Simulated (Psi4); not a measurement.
**BP86/cc-pVTZ (sweep point 8) run of SiH2 (SMILES [SiH2])**

What is the vertical electron affinity of SiH2 at BP86/cc-pVTZ (sweep point 8)? 

The calculation is run with Psi4 1.11.

4 further runs of the same task are left out: 4 set aside as unsound or not needed.

**What is known from experiment.**

Silylene is a bent molecule with a singlet ground state, in which silicon keeps a lone pair of largely s character and binds the two hydrogens mainly through its p orbitals, so that the H–Si–H angle lies close to a right angle. Reference works give this angle as 92.5° [1] and, for the effective r₀ structure, 92.1° [4]; the Si–H bond length is given as 0.1516 nm [1].

The compiled rotational constants of the ground vibrational level are A₀ = 8.096 cm⁻¹, B₀ = 7.021 cm⁻¹ and C₀ = 3.700 cm⁻¹ [4]. Zero-point motion lowers them slightly, by roughly 2% or less, from the constants of the static equilibrium geometry.

The lone pair also governs the lowest singlet excitation, Ã ¹B₁ ← X̃¹A₁, which promotes one of its electrons into the empty out-of-plane p orbital. Laser-induced fluorescence in silane or disilane plasmas uses excitation at 580 nm [5]. This wavelength pumps a single vibronic band, and is neither an absorption maximum nor a vertical excitation energy.

For the energy of forming the molecule from the elements, a reference work gives an enthalpy of 273 ± 2 kJ/mol for the singlet at 298 K [3]. Older compiled values are lower: kinetic work is quoted at 243, 248, 254 ± 5 and 256 ± 5 kJ/mol [1], and another compilation gives 245.2 ± 15 kJ/mol at 298 K [2]. Later work supports a value near 273 kJ/mol, which is therefore the one to set beside a calculation. The comparison requires the singlet state, since the triplet lies well above it. As compiled figures, these values suit a general check of structure and energetics better than a fine test of method.

Sources

[1] a printed reference work, on structures and heats of formation of silylenes
[2] a printed reference work, on heats of formation of free radicals
[3] a printed reference work, on enthalpies of formation of free radicals
[4] a printed reference work, on rotational constants and geometry of small molecules
[5] a printed reference work, on laser-induced fluorescence detection of plasma species

The runs below aren't set against these values.

## 1. Starting point

SiH2 has 3 atoms, charge 0, and is taken as a singlet. SMILES: `[SiH2]`. The shape is that of a PBE0-D4/def2-TZVP optimisation.

Bond lengths: Si1–H2 1.525 Å, Si1–H3 1.525 Å. Angles: H2–Si1–H3 91.2°.

## 2. The energy at BP86/cc-pVTZ (sweep point 8)

The input, job.dat:

```
memory 1600 mb

molecule {
  0 1
  Si    -0.491200     0.468600    -0.213600
  H      0.840300     0.578600     0.522500
  H     -0.349100    -1.047200    -0.308900
  symmetry c1
}

set basis cc-pVTZ
set puream true
set scf_type pk
set dft_radial_points 250
set dft_spherical_points 1202

e, wfn = energy("bp86", return_wfn=True)
```

Command:

```sh
psi4 -i job.dat -o job.out -n 1
```

job.out (excerpt; [...] marks lines left out):

```text
[...]
  Running in c1 symmetry.
[...]
  Nuclear repulsion =    9.956246036569164
[...]
  Multiplicity = 1
[...]
  Nalpha       = 8
  Nbeta        = 8
[...]
    Number of basis functions: 62
[...]
   @RKS iter   1:  -290.59872848325688   -2.79351e-01   4.79809e-03 DIIS/ADIIS
[...]
   @RKS iter   7:  -290.64619834858871   -5.13779e-09   1.67222e-07 DIIS
[...]
    Orbital Energies [Eh]
    ---------------------
    Doubly Occupied:
       1A    -65.502184     2A     -5.085181     3A     -3.504530
       4A     -3.493499     5A     -3.490499     6A     -0.464461
       7A     -0.294815     8A     -0.218750
[...]
  @RKS Final Energy:  -290.64619834858871
   => Energetics <=
    Nuclear Repulsion Energy =              9.9562460365691638
    One-Electron Energy =                -421.7502207822457194
    Two-Electron Energy =                 142.7276650276292003
    DFT Exchange-Correlation Energy =     -21.5798886305413511
    Empirical Dispersion Energy =           0.0000000000000000
    VV10 Nonlocal Energy =                  0.0000000000000000
    Total Energy =                       -290.6461983485887117
[...]
 Multipole Moments:
 ------------------------------------------------------------------------------------
     Multipole            Electronic (a.u.)      Nuclear  (a.u.)        Total (a.u.)
 ------------------------------------------------------------------------------------
 L = 1.  Multiply by 2.5417464519 to convert [e a0] to [Debye]
 Dipole X            :         -1.3533796            1.3986185            0.0452389
 Dipole Y            :          1.1945214           -1.2344223           -0.0399009
 Dipole Z            :         -0.0000000            0.0000000           -0.0000000
 Magnitude           :                                                    0.0603211
[...]
```

Run time: 44 s. Hardware: 1 thread of Intel Xeon at 2.50GHz (Skylake/Cascade Lake), shared host; peak memory 1.3 GiB.

## 3. The doublet anion, same level

The input, job.inp:

```
memory 1600 MB

molecule molecule1 {
  -1 2
  Si    -0.491200     0.468600    -0.213600
  H      0.840300     0.578600     0.522500
  H     -0.349100    -1.047200    -0.308900
  symmetry c1
}

set globals {
  basis                cc-pVTZ
  reference            uks
  puream               true
  scf_type             pk
  dft_radial_points    250
  dft_spherical_points 1202
  maxiter              150
}

energy('bp86')
```

Command:

```sh
psi4 job.inp job.out -n 1
```

job.out (excerpt; [...] marks lines left out):

```text
[...]
  Running in c1 symmetry.
[...]
  Nuclear repulsion =    9.956246036569164
[...]
  Multiplicity = 2
[...]
  Nalpha       = 9
  Nbeta        = 8
[...]
    Number of basis functions: 62
[...]
   @UKS iter   1:  -290.53525125853986   -2.15873e-01   7.29640e-03 DIIS/ADIIS
[...]
   @UKS iter   7:  -290.68619757038010   -9.25570e-08   5.95979e-07 DIIS
[...]
   @S^2 Observed:                7.553325417E-01
[...]
    Orbital Energies [Eh]
    ---------------------
    Alpha Occupied:
       1A    -65.208530     2A     -4.795250     3A     -3.209755
       4A     -3.205911     5A     -3.203276     6A     -0.212190
       7A     -0.053100     8A      0.024233     9A      0.074983
    Alpha Virtual:
      10A      0.216732    11A      0.239183    12A      0.338645
      13A      0.370217    14A      0.393324    15A      0.397544
      16A      0.398619    17A      0.420583    18A      0.428470
      19A      0.484187    20A      0.528828    21A      0.621237
      22A      0.690458    23A      0.916282    24A      0.955599
      25A      0.971024    26A      1.008264    27A      1.106757
[...]
  @UKS Final Energy:  -290.68619757038010
   => Energetics <=
    Nuclear Repulsion Energy =              9.9562460365691638
    One-Electron Energy =                -426.1758149141319336
    Two-Electron Energy =                 147.3325192183540935
    DFT Exchange-Correlation Energy =     -21.7991479111714384
    Empirical Dispersion Energy =           0.0000000000000000
    VV10 Nonlocal Energy =                  0.0000000000000000
    Total Energy =                       -290.6861975703801022
[...]
 Multipole Moments:
 ------------------------------------------------------------------------------------
     Multipole            Electronic (a.u.)      Nuclear  (a.u.)        Total (a.u.)
 ------------------------------------------------------------------------------------
 L = 1.  Multiply by 2.5417464519 to convert [e a0] to [Debye]
 Dipole X            :         -1.4249124            1.3986185           -0.0262939
 Dipole Y            :          1.2576724           -1.2344223            0.0232501
 Dipole Z            :         -0.0000000            0.0000000           -0.0000000
 Magnitude           :                                                    0.0350989
[...]
```

It took 57 s on 1 thread of Intel Xeon at 2.50GHz (Skylake/Cascade Lake), shared host; peak memory 1.3 GiB.

## 4. Outcome

Level: BP86/cc-pVTZ (sweep point 8).

```
                                         quantity          value
                       singlet SiH2: total energy  -290.64620 Eh
                      singlet SiH2: dipole moment         0.15 D
                        singlet SiH2: HOMO energy       -5.95 eV
                        singlet SiH2: LUMO energy       -4.12 eV
                      singlet SiH2: HOMO–LUMO gap        1.84 eV
                      doublet anion: total energy  -290.68620 Eh
doublet anion: HOMO energy (highest over α and β)        2.04 eV
 doublet anion: LUMO energy (lowest over α and β)        3.42 eV
                              doublet anion: ⟨S²⟩          0.755
vertical electron affinity (to the doublet anion)       1.088 eV
```

What this shows: At fixed nuclei the extra electron is bound by 1.09 eV (105 kJ/mol). The basis has no diffuse functions, so the error can be as large as this value. The HOMO (doublet anion) lies at positive energy, 2.04 eV, as semi-local functionals often give for anions; only total energies tell whether the electron is bound.
